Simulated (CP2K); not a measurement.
# SiH (SMILES [SiH]) at UHF/STO-3G

What is the vertical doublet–quartet gap of SiH at UHF/STO-3G? 

Program for the calculation: CP2K 2026.2.

**Experimental background.**

Silylidyne, SiH: measured properties of the free radical

All values refer to the gas-phase diatomic molecule and, apart from the plasma measurement, describe its ground state. All are taken from reference works.

Electronic spectroscopy gives the rotational constant of the X ²Π state, B_e = 7.500 cm⁻¹ [5]. For ²⁸SiH this constant corresponds to the compiled bond lengths, which are 1.520 Å [2] and 1.521 Å [3].

For the vibration, molecular spectroscopy gives a harmonic wavenumber ω_e of 2045 cm⁻¹ for ²⁸SiH [4], while another compilation has 2041.8 cm⁻¹ [2]. Both are harmonic constants, so they compare directly with a calculated harmonic frequency and not with an anharmonic fundamental.

Laser-induced fluorescence detects the radical in silane or disilane plasmas, where it is excited from X ²Π to A ²Δ at 413 nm [6]. This corresponds to a photon energy of about 3.0 eV.

The compiled dissociation energy D₀ is 3.06 eV [4]. It is counted from the lowest vibrational level, so a well depth calculated without zero-point energy should be larger by roughly 0.13 eV, which far exceeds the last digit quoted.

Compiled thermochemical data give an enthalpy of formation from the elements of 376.6 ± 8.4 kJ/mol at 298 K [1]. That uncertainty, nearly 0.1 eV, limits how closely the value can test a calculated energy.

Sources

[1] a printed reference work, on enthalpies of formation of free radicals
[2] a printed reference work, on ab initio calculations of small molecule properties
[3] a printed reference work, on bond force constants and lengths of diatomic molecules
[4] a printed reference work, on spectroscopic constants of diatomic molecules
[5] a printed reference work, on spectroscopic constants of diatomic molecules
[6] a printed reference work, on laser-induced fluorescence detection of plasma species

The runs below aren't set against these values.

### 1 The system as given

SiH: 2 atoms, total charge 0, spin state doublet. SMILES: `[SiH]`. Geometry: relaxed at PBE0-D4/def2-TZVP.

Bond lengths: Si1–H2 1.532 Å.

### 2 A single-point energy at UHF/STO-3G

run.inp reads:

```
&GLOBAL
 PROJECT run
 RUN_TYPE ENERGY
 PRINT_LEVEL MEDIUM
&END GLOBAL
&FORCE_EVAL
 METHOD QS
 &DFT
  BASIS_SET_FILE_NAME ./sto_3g.basis
  POTENTIAL_FILE_NAME POTENTIAL
  MULTIPLICITY 2
  UKS T
  &QS
   METHOD GAPW
   EPS_DEFAULT 1.0E-10
  &END QS
  &MGRID
   CUTOFF 280
   REL_CUTOFF 50
   NGRIDS 4
  &END MGRID
  &POISSON
   PERIODIC NONE
   POISSON_SOLVER WAVELET
  &END POISSON
  &SCF
   SCF_GUESS ATOMIC
   EPS_SCF 1.0E-06
   MAX_SCF 40
   &OT
    MINIMIZER DIIS
    PRECONDITIONER FULL_SINGLE_INVERSE
   &END OT
   &OUTER_SCF
    EPS_SCF 1.0E-06
    MAX_SCF 10
   &END OUTER_SCF
  &END SCF
  &XC
   &XC_FUNCTIONAL NONE
   &END XC_FUNCTIONAL
   &HF
    FRACTION 1
    &SCREENING
     EPS_SCHWARZ 1.0E-10
    &END SCREENING
    &MEMORY
     MAX_MEMORY 1050
    &END MEMORY
   &END HF
  &END XC
  &PRINT
   &MOMENTS
    PERIODIC F
    REFERENCE COM
    MAX_MOMENT 1
   &END MOMENTS
   &MO_CUBES
    NLUMO 3
    NHOMO -1
    WRITE_CUBE F
   &END MO_CUBES
   &LOWDIN ON
   &END LOWDIN
   &HIRSHFELD OFF
   &END HIRSHFELD
  &END PRINT
 &END DFT
 &SUBSYS
  &CELL
   ABC 11.5 11.5 11.5
   PERIODIC NONE
  &END CELL
  &COORD
   Si     0.000000     0.000000    -0.007580
   H      0.000000     0.000000     1.524140
  &END COORD
  &TOPOLOGY
   &CENTER_COORDINATES
   &END CENTER_COORDINATES
  &END TOPOLOGY
  &KIND Si
   BASIS_SET STO-3G
   POTENTIAL ALL
   LEBEDEV_GRID 194
   RADIAL_GRID 100
  &END KIND
  &KIND H
   BASIS_SET STO-3G
   POTENTIAL ALL
   LEBEDEV_GRID 194
   RADIAL_GRID 100
  &END KIND
 &END SUBSYS
&END FORCE_EVAL
```

Launch:

```console
OMP_NUM_THREADS=1 cp2k.psmp run.inp > run.out
```

Standard output, shortened:

```text
CP2K| version string:                                       CP2K version 2026.2
[...]
 GLOBAL| Method name                                                        CP2K
[...]
 GLOBAL| Run type                                                         ENERGY
[...]
 DFT| Spin unrestricted (spin-polarized) Kohn-Sham calculation               UKS
 DFT| Multiplicity                                                             2
[...]
 DFT| Charge                                                                   0
[...]
 QS| Method:                                                                GAPW
[...]
 QS| Density cutoff [a.u.]:                                                140.0
[...]
 QS| Relative density cutoff [a.u.]:                                        25.0
[...]
                             - Atoms:                                          2
[...]
                             - Spherical basis functions:                     10
[...]
 Number of electrons:                                                          8
[...]
     1 OT DIIS     0.80E-01    1.0     1.80685913      -258.9549763545 -2.59E+02
[...]
    25 OT DIIS     0.80E-01    0.7     0.00000091      -286.0571413471 -2.58E-11
  *** SCF run converged in    25 steps ***
[...]
  Overlap energy of the core charge distribution:               0.00000001022280
  Self energy of the core charge distribution:               -127.07088120359694
  Core Hamiltonian energy:                                   -156.63423681884638
  Hartree energy:                                              24.35045729694809
  Exchange-correlation energy:                                  0.00000000000000
  Hartree-Fock Exchange energy:                               -20.87858284391925
[...]
                     Mulliken Population Analysis
 #  Atom  Element  Kind  Atomic population (alpha,beta) Net charge  Spin moment
       1     Si       1         7.403805     6.346808     0.249388     1.056997
       2     H        2         0.596195     0.653192    -0.249388    -0.056997
 # Total charge and spin        8.000000     7.000000    -0.000000     1.000000
[...]
  Dipole moment [Debye]
    X= -0.4635187E-04 Y=  0.4150961E-04 Z= -0.1714802E+00  Total=      0.1714802
[...]
 HOMO - LUMO gap [eV] :   13.515076
 ENERGY| Total FORCE_EVAL ( QS ) energy [hartree]           -286.057141347113998
[...]
```

Wall time 2.1 min (1 thread of Arm Neoverse V2, shared host); peak memory 0.74 GiB.

### 3 The quartet at the same level

calc.inp reads:

```
&GLOBAL
  PROJECT calc
  RUN_TYPE ENERGY
  PRINT_LEVEL MEDIUM
&END GLOBAL

&FORCE_EVAL
  METHOD QUICKSTEP
  &DFT
    BASIS_SET_FILE_NAME ./sto_3g.basis
    POTENTIAL_FILE_NAME POTENTIAL
    CHARGE 0
    MULTIPLICITY 4
    UKS T
    &QS
      METHOD GAPW
      EPS_DEFAULT 1.0E-10
    &END QS
    &MGRID
      CUTOFF 280
      REL_CUTOFF 50
      NGRIDS 4
    &END MGRID
    &POISSON
      PERIODIC NONE
      POISSON_SOLVER WAVELET
    &END POISSON
    &SCF
      SCF_GUESS ATOMIC
      EPS_SCF 1.0E-07
      MAX_SCF 150
      ADDED_MOS 10
      &DIAGONALIZATION
        ALGORITHM STANDARD
      &END DIAGONALIZATION
      &MIXING
        METHOD DIRECT_P_MIXING
        ALPHA 0.4
      &END MIXING
    &END SCF
    &XC
      &XC_FUNCTIONAL NONE
      &END XC_FUNCTIONAL
      &HF
        FRACTION 1
        &SCREENING
          EPS_SCHWARZ 1.0E-10
          SCREEN_ON_INITIAL_P F
        &END SCREENING
        &INTERACTION_POTENTIAL
          POTENTIAL_TYPE COULOMB
        &END INTERACTION_POTENTIAL
        &MEMORY
          MAX_MEMORY 1050
        &END MEMORY
      &END HF
    &END XC
    &PRINT
      &MOMENTS
        PERIODIC F
        REFERENCE COM
        MAX_MOMENT 1
      &END MOMENTS
      &MO ON
        ENERGIES T
        OCCUPATION_NUMBERS T
        NDIGITS 6
        &EACH
          QS_SCF 0
        &END EACH
        ADD_LAST NUMERIC
      &END MO
      &LOWDIN ON
      &END LOWDIN
      &HIRSHFELD OFF
      &END HIRSHFELD
      &MO_MOLDEN ON
        NDIGITS 8
      &END MO_MOLDEN
    &END PRINT
  &END DFT
  &SUBSYS
    &CELL
      ABC [angstrom] 11.5 11.5 11.5
      PERIODIC NONE
    &END CELL
    &COORD
      Si     5.750000     5.750000     4.984140
      H      5.750000     5.750000     6.515860
    &END COORD
    &KIND Si
      BASIS_SET STO-3G
      POTENTIAL ALL
      LEBEDEV_GRID 194
      RADIAL_GRID 100
    &END KIND
    &KIND H
      BASIS_SET STO-3G
      POTENTIAL ALL
      LEBEDEV_GRID 194
      RADIAL_GRID 100
    &END KIND
  &END SUBSYS
&END FORCE_EVAL
```

Launch:

```console
OMP_NUM_THREADS=1 cp2k.psmp -i calc.inp -o calc.out
```

Standard output, shortened:

```text
CP2K| version string:                                       CP2K version 2026.2
[...]
 GLOBAL| Method name                                                        CP2K
[...]
 GLOBAL| Run type                                                         ENERGY
[...]
 DFT| Spin unrestricted (spin-polarized) Kohn-Sham calculation               UKS
 DFT| Multiplicity                                                             4
[...]
 DFT| Charge                                                                   0
[...]
 QS| Method:                                                                GAPW
[...]
 QS| Density cutoff [a.u.]:                                                140.0
[...]
 QS| Relative density cutoff [a.u.]:                                        25.0
[...]
                             - Atoms:                                          2
[...]
                             - Spherical basis functions:                     10
[...]
 Number of electrons:                                                          9
[...]
     1 P_Mix/Diag. 0.40E+00    1.0     0.63977874      -286.4158510777 -2.86E+02
[...]
    17 DIIS/Diag.  0.63E-07    0.6     0.00000005      -285.9978991122 -9.71E-11
  *** SCF run converged in    17 steps ***
[...]
  Overlap energy of the core charge distribution:               0.00000001022280
  Self energy of the core charge distribution:               -127.07088120359694
  Core Hamiltonian energy:                                   -156.49480671758900
  Hartree energy:                                              24.26319859099252
  Exchange-correlation energy:                                  0.00000000000000
  Hartree-Fock Exchange energy:                               -20.97513175809244
[...]
  Ideal and single determinant S**2 :                    3.750000       3.750263
[...]
                     Mulliken Population Analysis
 #  Atom  Element  Kind  Atomic population (alpha,beta) Net charge  Spin moment
       1     Si       1         8.356782     5.529195     0.114023     2.827587
       2     H        2         0.643218     0.470805    -0.114023     0.172413
 # Total charge and spin        9.000000     6.000000     0.000000     3.000000
[...]
  Dipole moment [Debye]
    X= -0.3196405E-10 Y= -0.3196472E-10 Z= -0.1140341E+01  Total=      1.1403407
 ENERGY| Total FORCE_EVAL ( QS ) energy [hartree]           -285.997899112186758
[...]
```

It took 13 s on 1 thread of Arm Neoverse V2, shared host; peak memory 0.74 GiB.

### 4 Results

Level: UHF/STO-3G.

| quantity | value |
| --- | --- |
| doublet: total energy | -286.05714 Eh |
| doublet: dipole moment | 0.17 D |
| doublet: HOMO energy (highest over α and β) | -4.38 eV |
| doublet: LUMO energy (lowest over α and β) | 6.41 eV |
| doublet: ⟨S²⟩ | 0.753 |
| quartet: total energy | -285.99790 Eh |
| quartet: dipole moment | 1.14 D |
| quartet: HOMO energy (highest over α and β) | -4.79 eV |
| quartet: LUMO energy (lowest over α and β) | 4.80 eV |
| quartet: ⟨S²⟩ | 3.750 |
| vertical energy of the quartet above the doublet | 1.612 eV |

**Reading.** At this shape the quartet lies 1.61 eV (156 kJ/mol) above the doublet. In a minimal basis such a difference can be off by several eV, whatever the method.
